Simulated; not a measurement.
# ICl (iodine monochloride): HF/STO-3G

What is the vertical ionisation energy of ICl (iodine monochloride) at HF/STO-3G? 

The results are computed with an electronic-structure code.

34 further runs of the same task are left out: 34 set aside as unsound or not needed.

**What is known from experiment.**

All values here are compiled ones from reference works and refer to the gas.

Thermochemistry gives a small positive enthalpy of formation from the elements. At 298 K it is 17.5 ± 0.1 kJ/mol [2], and another compilation has a standard value of 4.25 kcal/mol [1], about 18 kJ/mol. At 0 K the values are 19.1 ± 0.1 kJ/mol [2] and 4.574 ± 0.025 kcal/mol [3], which agree within their uncertainties. The reference state of iodine is the crystal, so a calculated formation enthalpy also needs the energy of solid iodine; the dissociation energy avoids this.

For dissociation into atoms, compiled thermochemical data give 49.6 kcal/mol at 298 K [4]. This is slightly low for that temperature, where the usual value is a little over 50 kcal/mol. Other compilations give an experimental bond energy of 50.5 kcal/mol [5] and a dissociation energy of 2.16 eV [6], about 50 kcal/mol. A static calculation without spin-orbit coupling overestimates the dissociation energy by roughly 0.35 eV, mostly because it misses the fine-structure lowering of the free iodine atom, and by a further 0.02 eV or so if zero-point energy is omitted.

Ionisation of the molecule requires 10.088 ± 0.01 eV [2].

For the bond length, a compilation based mainly on molecular spectroscopy gives 2.32 Å [7], and another gives 2.3207 Å [8].

Hyperfine structure in the microwave rotational spectrum gives a ³⁵Cl quadrupole coupling constant, eQq/h, of −82.5 MHz [10]; the same magnitude appears in a second compilation [9]. This is an older result, and later work gives about −86 MHz. For ¹²⁷I the compiled magnitude is 2944 MHz [9], also an old value, with later measurements slightly smaller.

Sources

[1] a printed reference work, on standard formation enthalpies of inorganic substances
[2] a printed reference work, on gas-phase ionization energies and ion thermochemistry of chlorine compounds
[3] a printed reference work, on enthalpies of formation of small gas molecules
[4] a printed reference work, on bond dissociation energies of gaseous molecules
[5] a printed reference work, on polar covalence and bond energies of gaseous halides
[6] a printed reference work, on electron affinities and diatomic molecule dissociation energies
[7] a printed reference work, on bond energies and bond lengths of simple molecules
[8] a printed reference work, on bond force constants and lengths of diatomic molecules
[9] a printed reference work, on nuclear quadrupole coupling in diatomic halides
[10] a printed reference work, on nuclear quadrupole coupling constants and chemical bonding

The runs below aren't set against these values.

**1. The system as given**

ICl: 2 atoms, total charge 0, spin state singlet. SMILES: `ClI`. The coordinates come from a PBE0-D4/def2-TZVP relaxation.

Bond lengths: Cl1–I2 2.312 Å.

**2. The energy at HF/STO-3G**

job.yaml

```yaml
basis:
  gaussian: {orbitals: STO-3G}
crystal:
  periodic: [false, false, false]
  atoms:
    - {symbol: Cl, position_ang: [-0.000000, 0.000000, -0.002580]}
    - {symbol: I, position_ang: [0.000000, -0.000000, 2.309100]}
hamiltonian: {xc: hf}
accuracy: high
output: {orbitals: {seedname: orbitals}}
```

On the command line:

```console
$ dft run job.yaml --threads 1 --pin off --max-ram 3480MiB --events-out events.jsonl --progress --plain --runs-dir runs
```

What it wrote:

```text
Warning: RAYON_NUM_THREADS=1 ignored (pool sized by the plan → 1); use --threads N
Functional definition: HF
  name "HF"
  exchange = exact_x
  correlation = 0
485 factors; integrals over basis functions are off by at most 9.6e-9 eV
mean field evaluation 1: about -198786.2560 eV, gradient 5.5e0 eV
mean field evaluation 2: about -198786.3075 eV, gradient 5.6e0 eV
mean field evaluation 4: about -198786.4856 eV, gradient 4.8e-2 eV
mean field evaluation 8: about -198786.4855 eV, gradient 2.9e-6 eV
mean field -198786.48554102 eV, -7305.2686013130 hartree, gradient 5.9e-9 eV, S^2 0.000000; 0 other end points of the search recorded, 0 dependent functions left out
reference -198786.48554102 eV, -7305.2686013130 hartree; 35, 35 occupied and 1, 1 virtual orbitals, 485 factors
Total energy: -198786.48554102 eV, -7305.2686013130 hartree
```

It took 0.28 s on 1 thread of Arm Neoverse V2, shared host.

**3. The doublet cation at the same level**

in.yaml

```yaml
basis:
  gaussian: {orbitals: STO-3G}
crystal:
  periodic: [false, false, false]
  atoms:
    - symbol: Cl
      position_ang: [-0.000000, 0.000000, -0.002580]
    - symbol: I
      position_ang: [0.000000, -0.000000, 2.309100]
total_charge: 1
magnetization: {spin_polarized: true, initial_magnetization: 1}
hamiltonian: {xc: hf}
accuracy: high
output: {orbitals: {seedname: orbitals}}
```

On the command line:

```console
$ dft run in.yaml --threads 1 --pin off --max-ram 3480MiB --events-out events.jsonl --progress --plain --runs-dir runs
```

What it wrote:

```text
Warning: RAYON_NUM_THREADS=1 ignored (pool sized by the plan → 1); use --threads N
Functional definition: HF
  name "HF"
  exchange = exact_x
  correlation = 0
485 factors; integrals over basis functions are off by at most 9.6e-9 eV
mean field evaluation 1: about -198777.1418 eV, gradient 7.8e0 eV
mean field evaluation 2: about -198777.1896 eV, gradient 7.8e0 eV
mean field evaluation 4: about -198778.1861 eV, gradient 7.8e-1 eV
mean field evaluation 8: about -198778.2333 eV, gradient 8.6e-3 eV
mean field evaluation 16: about -198778.1301 eV, gradient 1.6e0 eV
mean field evaluation 32: about -198777.6159 eV, gradient 3.6e0 eV
mean field -198778.23326034 eV, -7304.9653355918 hartree, gradient 5.0e-8 eV, S^2 0.763756; 2 other end points of the search recorded, 0 dependent functions left out
reference -198778.23326034 eV, -7304.9653355918 hartree; 35, 34 occupied and 1, 2 virtual orbitals, 485 factors
Total energy: -198778.23326034 eV, -7304.9653355918 hartree
```

Run time: 0.78 s. Hardware: 1 thread of Arm Neoverse V2, shared host; peak memory 0.1 GiB.

**4. Summary of results**

At HF/STO-3G:

```
                                          quantity           value
                         singlet ICl: total energy  -7305.26860 Eh
                          singlet ICl: HOMO energy        -8.50 eV
                          singlet ICl: LUMO energy         3.66 eV
                        singlet ICl: HOMO–LUMO gap        12.15 eV
                      doublet cation: total energy  -7304.96534 Eh
doublet cation: HOMO energy (highest over α and β)       -16.60 eV
 doublet cation: LUMO energy (lowest over α and β)        -7.90 eV
                              doublet cation: ⟨S²⟩           0.764
vertical ionisation energy (to the doublet cation)        8.252 eV
```

What this shows: Removing an electron at fixed nuclei costs 8.25 eV (190 kcal/mol). The negative HOMO energy of the first species, 8.50 eV, lies 0.25 eV above that difference. In a minimal basis such a difference can be off by several eV, whatever the method. Relativity is left out (singlet ICl) although the molecule holds a heavy atom. Relativity is left out (doublet cation) although the molecule holds a heavy atom.
